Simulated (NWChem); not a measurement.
**CH3Br (bromomethane): levels of theory compared**

We compute a comparison of 3 runs (TPSS/cc-pVTZ, r2SCAN/cc-pVTZ, revPBE/cc-pVTZ) of CH3Br (bromomethane). 

The results are computed with NWChem 7.3.0.

**What is known from experiment.**

Bromomethane is a symmetric top of C₃ᵥ symmetry, in which a polar single bond along the threefold axis joins a methyl group to bromine. The values below are compiled ones from reference works, and serve as a guide rather than as a fine test of a calculation.

The length of the C–Br bond is given as 1.939 Å from spectroscopy [6], as 1.936 Å in an older literature value [7] and as 193 pm [5]. The rotational constant B, perpendicular to the axis, is 9568.19 MHz [12]; the ground-state B₀ of 0.319160 cm⁻¹ [1] is the same result in other units. Its size fits the isotopologue with ⁷⁹Br, whose mass is the one to use in a comparison.

The polarity of the bond shows in the gas-phase dipole moment, listed as 1.82 D [2], 1.822 D [3] and 1.81 D [4]. The mean polarisability is 5.51 × 10⁻²⁴ cm³, an older value [17].

Infrared spectroscopy of the gas gives all six fundamentals. The C–Br stretch ν₃ lies at 611 cm⁻¹, the methyl rock ν₆ at 953.8 cm⁻¹, and the symmetric and degenerate methyl deformations ν₂ and ν₅ at 1305.1 and 1443.1 cm⁻¹ [1]. The symmetric and degenerate C–H stretches, ν₁ and ν₄, are at 2972 and 3056.3 cm⁻¹ [1]. These are observed, anharmonic frequencies: harmonic ones would be higher, by roughly 4 % for the C–H stretches and by only 1 or 2 % for the C–Br stretch.

Breaking the C–Br bond to give CH₃ and Br takes 294 kJ/mol [5]. A static well depth computed without spin-orbit coupling should be larger, for two reasons. The molecule loses roughly 17 kJ/mol of zero-point energy on dissociation, and spin-orbit coupling lowers the free bromine atom by roughly 15 kJ/mol.

The standard enthalpy of formation of the gas is −35.5 kJ/mol in one reference work [10] and −35.4 kJ/mol in another [11]. An older compilation has −8.4 kcal/mol at 298 K, or about −35 kJ/mol, and −4.72 kcal/mol at 0 K [9]. The two temperatures thus differ by 3.7 kcal/mol, and a computed value has to be matched to the right one. By convention the standard state of bromine at 298 K is the liquid, not gaseous Br₂.

The lone pairs on bromine govern the remaining energies. The first ionisation potential is 10.54 eV, a literature value quoted in a reference work [16], and the proton affinity is 664.2 kJ/mol [8]. In the ultraviolet, the A–X absorption is a continuum with its maximum at 49000 cm⁻¹ [1]; this is the top of a broad band, not an adiabatic excitation energy.

Methyl proton shifts of 2.69 ppm [13], 2.7 ppm [14] and, relative to tetramethylsilane, 2.68 ppm [15] are also tabulated. They are probably solution values, and so are doubtful as data for the free molecule.

Sources

[1] a printed reference work, on electronic states and constants of methyl halide molecules
[2] a printed reference work, on dipole moments of bonds and organic groups
[3] a printed reference work, on permittivity and dipole moments of gases
[4] a printed reference work, on selected electric dipole moments of small molecules
[5] a printed reference work, on naming, properties and preparation of alkyl halides
[6] a printed reference work, on bond lengths and angles of small carbon compounds
[7] a printed reference work, on hydrolysis kinetics and structure of acyl halides
[8] a printed reference work, on gas-phase proton affinities of small molecules
[9] a printed reference work, on thermochemical properties of small carbon compounds
[10] a printed reference work, on standard thermodynamic properties of carbon compounds
[11] a printed reference work, on standard thermodynamic properties of chemical substances
[12] a printed reference work, on rotational energy levels of symmetric rotor molecules
[13] a printed reference work, on organic acidities, proton shifts and infrared bands
[14] a printed reference work, on proton NMR shifts, units and azeotrope tables
[15] a printed reference work, on proton NMR chemical shifts and substituent effects
[16] a printed reference work, on ion-molecule reactions of neopentane with additives
[17] a printed reference work, on dielectric and polar properties of organic molecules

The runs below aren't set against these values.

## Step 1: Starting point

CH3Br has 5 atoms, charge 0, and is taken as a singlet. As SMILES, `CBr`. The shape is that of a PBE0-D4/def2-TZVP optimisation.

Bond lengths: C1–Br2 1.933 Å, C1–H3 1.086 Å, C1–H4 1.086 Å, C1–H5 1.086 Å. Angles: Br2–C1–H3 108.0°, Br2–C1–H4 108.0°, Br2–C1–H5 108.0°, H3–C1–H4 110.9°, H3–C1–H5 110.9°, H4–C1–H5 110.9°.

## Step 2: Energy and gradient at TPSS/cc-pVTZ (run 1)

Contents of sp.nw:

```
start sp
title "CH3Br"
memory total 2200 mb
geometry noautosym nocenter noautoz
   C       -0.106300       0.123600       0.088400
   Br       1.001100      -1.164400      -0.833200
   H        0.516500       0.973700       0.351300
   H       -0.506300      -0.354100       0.978000
   H       -0.905000       0.421200      -0.584500
end
basis spherical bse
   * library cc-pVTZ
end
dft
   xc xtpss03 ctpss03
   mult 1
   grid fine
   convergence energy 1e-08
   maxiter 100
   mulliken
   print medium
end
task dft gradient
```

Started as:

```
$ nwchem sp.nw > sp.out
```

Output:

```text
[...]
          Wavefunction type:  closed shell.
          No. of atoms     :     5
          No. of electrons :    44
[...]
          Charge           :     0
          Spin multiplicity:     1
[...]
          AO basis - number of functions:   115
[...]
              XC Information
              --------------
                  TPSS metaGGA Exchange Functional  1.000
             TPSS03 metaGGA Correlation Functional  1.000
[...]
 d= 0,ls=0.0,diis     1  -2614.0142847696 -2.70D+03  4.52D-03  5.13D-01    19.2
[...]
 d= 0,ls=0.0,diis     8  -2614.0459450381  6.71D-09  1.65D-06  1.31D-07    98.2
         Total DFT energy =    -2614.045945038078
      One electron energy =    -3813.017796312748
           Coulomb energy =     1207.264084351754
    Exchange-Corr. energy =      -97.751982770666
 Nuclear repulsion energy =       89.459749693584
[...]
      Total Density - Mulliken Population Analysis
     ---------------------------------------------
    Atom       Charge   Shell Charges
 -----------   ------   -------------------------------------------------------
    1 C    6     6.19   1.97  0.18  0.80  0.30  0.85  1.50  0.52  0.01  0.06  0.00
    2 Br  35    35.13   2.00  2.01  1.90  0.44  1.11  0.51  6.00  5.82  1.25  2.80  1.24  9.63  0.38  0.04  0.01
    3 H    1     0.89   0.28  0.48  0.09  0.01  0.03  0.00
    4 H    1     0.89   0.28  0.48  0.09  0.01  0.03  0.00
    5 H    1     0.89   0.28  0.48  0.09  0.01  0.03  0.00
[...]
  wavefunction    = closed shell
                         DFT ENERGY GRADIENTS
    atom               coordinates                        gradient
                 x          y          z           x          y          z
   1 C      -0.200878   0.233570   0.167052    0.004551  -0.005382  -0.003924
   2 Br      1.891805  -2.200397  -1.574520   -0.005052   0.005880   0.004210
   3 H       0.976043   1.840026   0.663861   -0.000821  -0.000899  -0.000235
   4 H      -0.956768  -0.669152   1.848152    0.000390   0.000678  -0.000995
   5 H      -1.710202   0.795953  -1.104545    0.000933  -0.000276   0.000944
[...]
```

Wall time 2.6 min (1 thread of Intel Xeon Platinum 8488C (Sapphire Rapids), shared host); peak memory 0.14 GiB.

## Step 3: Energy and forces at r2SCAN/cc-pVTZ (run 2)

Contents of run.py:

```python
from ase import Atoms
from ase.calculators.nwchem import NWChem

system = Atoms('CBrHHH', positions=[
    [-0.106300, 0.123600, 0.088400],
    [1.001100, -1.164400, -0.833200],
    [0.516500, 0.973700, 0.351300],
    [-0.506300, -0.354100, 0.978000],
    [-0.905000, 0.421200, -0.584500],
])

calc = NWChem(
    label='ch3br',
    theory='dft',
    memory='2200 mb',
    basis='cc-pVTZ',
    basispar='spherical bse',
    dft={'xc': 'r2scan', 'mult': '1', 'grid': 'fine', 'convergence': 'energy 1e-08', 'iterations': '100', 'mulliken': None},
)
system.calc = calc

forces = system.get_forces()
print(f"energy = {system.get_potential_energy():.6f} eV")
print("forces (eV/A):")
for s, f in zip(system.symbols, forces):
    print(f"{s:2s} {f[0]:10.5f} {f[1]:10.5f} {f[2]:10.5f}")
print("dipole (e A):", system.get_dipole_moment().round(4))
```

Started as:

```
$ export ASE_NWCHEM_COMMAND="nwchem PREFIX.nwi > PREFIX.nwo"
$ python run.py
```

Output:

```text
energy = -71132.848281 eV
forces (eV/A):
C    -0.16044    0.19129    0.14064
Br    0.14203   -0.16542   -0.11848
H    -0.02376   -0.03301   -0.01039
H     0.01527    0.01743   -0.03337
H     0.02689   -0.01034    0.02165
dipole (e A): [-0.2318  0.2696  0.1929]
```

The calculator wrote ch3br.nwi:

```
title "ch3br"

permanent_dir ch3br

scratch_dir ch3br

start ch3br

geometry units angstrom nocenter noautosym noautoz
  C  -1.0630000000000001e-01 1.2360000000000000e-01 8.8400000000000006e-02
  Br 1.0011000000000001e+00 -1.1644000000000001e+00 -8.3320000000000005e-01
  H  5.1649999999999996e-01 9.7370000000000001e-01 3.5130000000000000e-01
  H  -5.0629999999999997e-01 -3.5410000000000003e-01 9.7799999999999998e-01
  H  -9.0500000000000003e-01 4.2120000000000002e-01 -5.8450000000000002e-01
end

memory 2200 mb

basis spherical bse noprint
   * library cc-pVTZ
end

dft
  xc r2scan
  mult 1
  grid fine
  convergence energy 1e-08
  iterations 100
  mulliken
end

task dft gradient
```

ch3br.nwo:

```text
Northwest Computational Chemistry Package (NWChem) 7.3.0
             --------------------------------------------------------

           Job information
           ---------------

    nwchem branch   = 7.3.0
    use scalapack   = T
    input           = ch3br.nwi
    prefix          = ch3br.
    data base       = ch3br/ch3br.db
    status          = startup
    nproc           =        1

           Memory information
           ------------------

    heap     =     72089598 doubles =      550.0 Mbytes
    stack    =     72089595 doubles =      550.0 Mbytes
    global   =    144179200 doubles =     1100.0 Mbytes (distinct from heap & stack)
    total    =    288358393 doubles =     2200.0 Mbytes
    verify   = yes
    hardfail = no

[... 98 lines left out ...]
  convergence criterion.
[... 37 lines left out ...]
          Spatial weights used:  Erf1
[... 68 lines left out ...]
         Total DFT energy =    -2614.083980036416
[... 3 lines left out ...]
 Nuclear repulsion energy =       89.459749693584
[... 888 lines left out ...]
          Convergence on gradient requested:  5.00D-04
[... 24 lines left out ...]
          total energy or number of iterations.
[... 28 lines left out ...]
    atom               coordinates                        gradient
                 x          y          z           x          y          z
   1 C      -0.200878   0.233570   0.167052    0.003120  -0.003720  -0.002735
   2 Br      1.891805  -2.200397  -1.574520   -0.002762   0.003217   0.002304
   3 H       0.976043   1.840026   0.663861    0.000462   0.000642   0.000202
   4 H      -0.956768  -0.669152   1.848152   -0.000297  -0.000339   0.000649
   5 H      -1.710202   0.795953  -1.104545   -0.000523   0.000201  -0.000421

                 ----------------------------------------
                 |  Time  |  1-e(secs)   |  2-e(secs)   |
                 ----------------------------------------
                 |  CPU   |       0.01   |      49.65   |
                 ----------------------------------------
                 |  WALL  |       0.01   |      49.65   |
                 ----------------------------------------

 Task  times  cpu:      151.7s     wall:      151.7s
 Total times  cpu:      151.7s     wall:      151.7s
```

Run time: 2.6 min. Hardware: 1 thread of Intel Xeon Platinum 8488C (Sapphire Rapids), shared host; peak memory 0.14 GiB.

## Step 4: Energy and gradient at revPBE/cc-pVTZ (run 3)

Contents of ch3br.nw:

```
start ch3br
memory 2200 mb
charge 0
geometry units angstrom noautosym nocenter noautoz
  C     -0.106300     0.123600     0.088400
  Br     1.001100    -1.164400    -0.833200
  H      0.516500     0.973700     0.351300
  H     -0.506300    -0.354100     0.978000
  H     -0.905000     0.421200    -0.584500
end
basis spherical bse
  C library cc-pVTZ
  Br library cc-pVTZ
  H library cc-pVTZ
end
dft
  xc revpbe cpbe96
  grid fine
  convergence energy 1e-08
  maxiter 100
  mulliken
end
task dft gradient
```

Started as:

```
$ nwchem ch3br.nw > ch3br.out
```

Output:

```text
[...]
          Wavefunction type:  closed shell.
          No. of atoms     :     5
          No. of electrons :    44
[...]
          Charge           :     0
          Spin multiplicity:     1
[...]
          AO basis - number of functions:   115
[...]
              XC Information
              --------------
                        RevPBE Exchange Functional  1.000
            Perdew 1991 LDA Correlation Functional  1.000 local
           PerdewBurkeErnz. Correlation Functional  1.000 non-local
[...]
 d= 0,ls=0.0,diis     1  -2613.8628402006 -2.70D+03  4.79D-03  5.90D-01    19.6
[...]
 d= 0,ls=0.0,diis    10  -2613.8944843592 -1.16D-09  9.10D-08  4.15D-10   120.1
         Total DFT energy =    -2613.894484359237
      One electron energy =    -3813.095113110092
           Coulomb energy =     1207.340860415125
    Exchange-Corr. energy =      -97.599981357854
 Nuclear repulsion energy =       89.459749693584
[...]
      Total Density - Mulliken Population Analysis
     ---------------------------------------------
    Atom       Charge   Shell Charges
 -----------   ------   -------------------------------------------------------
    1 C    6     6.23   1.97  0.18  0.79  0.28  0.85  1.54  0.54  0.01  0.06  0.00
    2 Br  35    35.12   2.00  2.01  1.89  0.45  1.11  0.50  6.00  5.82  1.25  2.78  1.25  9.64  0.37  0.04  0.01
    3 H    1     0.88   0.28  0.46  0.11  0.01  0.03  0.00
    4 H    1     0.88   0.28  0.46  0.11  0.01  0.03  0.00
    5 H    1     0.88   0.28  0.46  0.11  0.01  0.03  0.00
[...]
  wavefunction    = closed shell
                         DFT ENERGY GRADIENTS
    atom               coordinates                        gradient
                 x          y          z           x          y          z
   1 C      -0.200878   0.233570   0.167052    0.002614  -0.003130  -0.002312
   2 Br      1.891805  -2.200397  -1.574520   -0.006106   0.007105   0.005087
   3 H       0.976043   1.840026   0.663861   -0.002379  -0.004023  -0.001388
   4 H      -0.956768  -0.669152   1.848152    0.002039   0.001716  -0.004112
   5 H      -1.710202   0.795953  -1.104545    0.003832  -0.001668   0.002726
[...]
```

Run time: 2.9 min. Hardware: 1 thread of Intel Xeon Platinum 8488C (Sapphire Rapids), shared host; peak memory 0.14 GiB.

## Step 5: Overview of the runs

```
run           level   energy (Eh)  dipole moment (D)  HOMO energy (eV)  LUMO energy (eV)  wall time
  1    TPSS/cc-pVTZ  -2614.045945               1.90             -6.75             -0.81    2.6 min
  2  r2SCAN/cc-pVTZ  -2614.083980               1.94             -6.94             -0.68    2.6 min
  3  revPBE/cc-pVTZ  -2613.894484               1.82             -6.59             -0.92    2.9 min
```

## Step 6: Results

```
                       quantity           value
            run 3: total energy  -2613.89448 Eh
           run 3: dipole moment          1.82 D
             run 3: HOMO energy        -6.59 eV
             run 3: LUMO energy        -0.92 eV
           run 3: HOMO–LUMO gap         5.67 eV
run 3: largest force on an atom      0.548 eV/Å
```

What this shows: The dipole moment (its size) runs from 1.82 D (revPBE/cc-pVTZ) to 1.94 D (r2SCAN/cc-pVTZ). The HOMO–LUMO gap runs from 5.67 eV (revPBE/cc-pVTZ) to 6.26 eV (r2SCAN/cc-pVTZ). Totals of different functionals can't be ranked against each other. All runs together took 8 min, the longest 2.9 min.
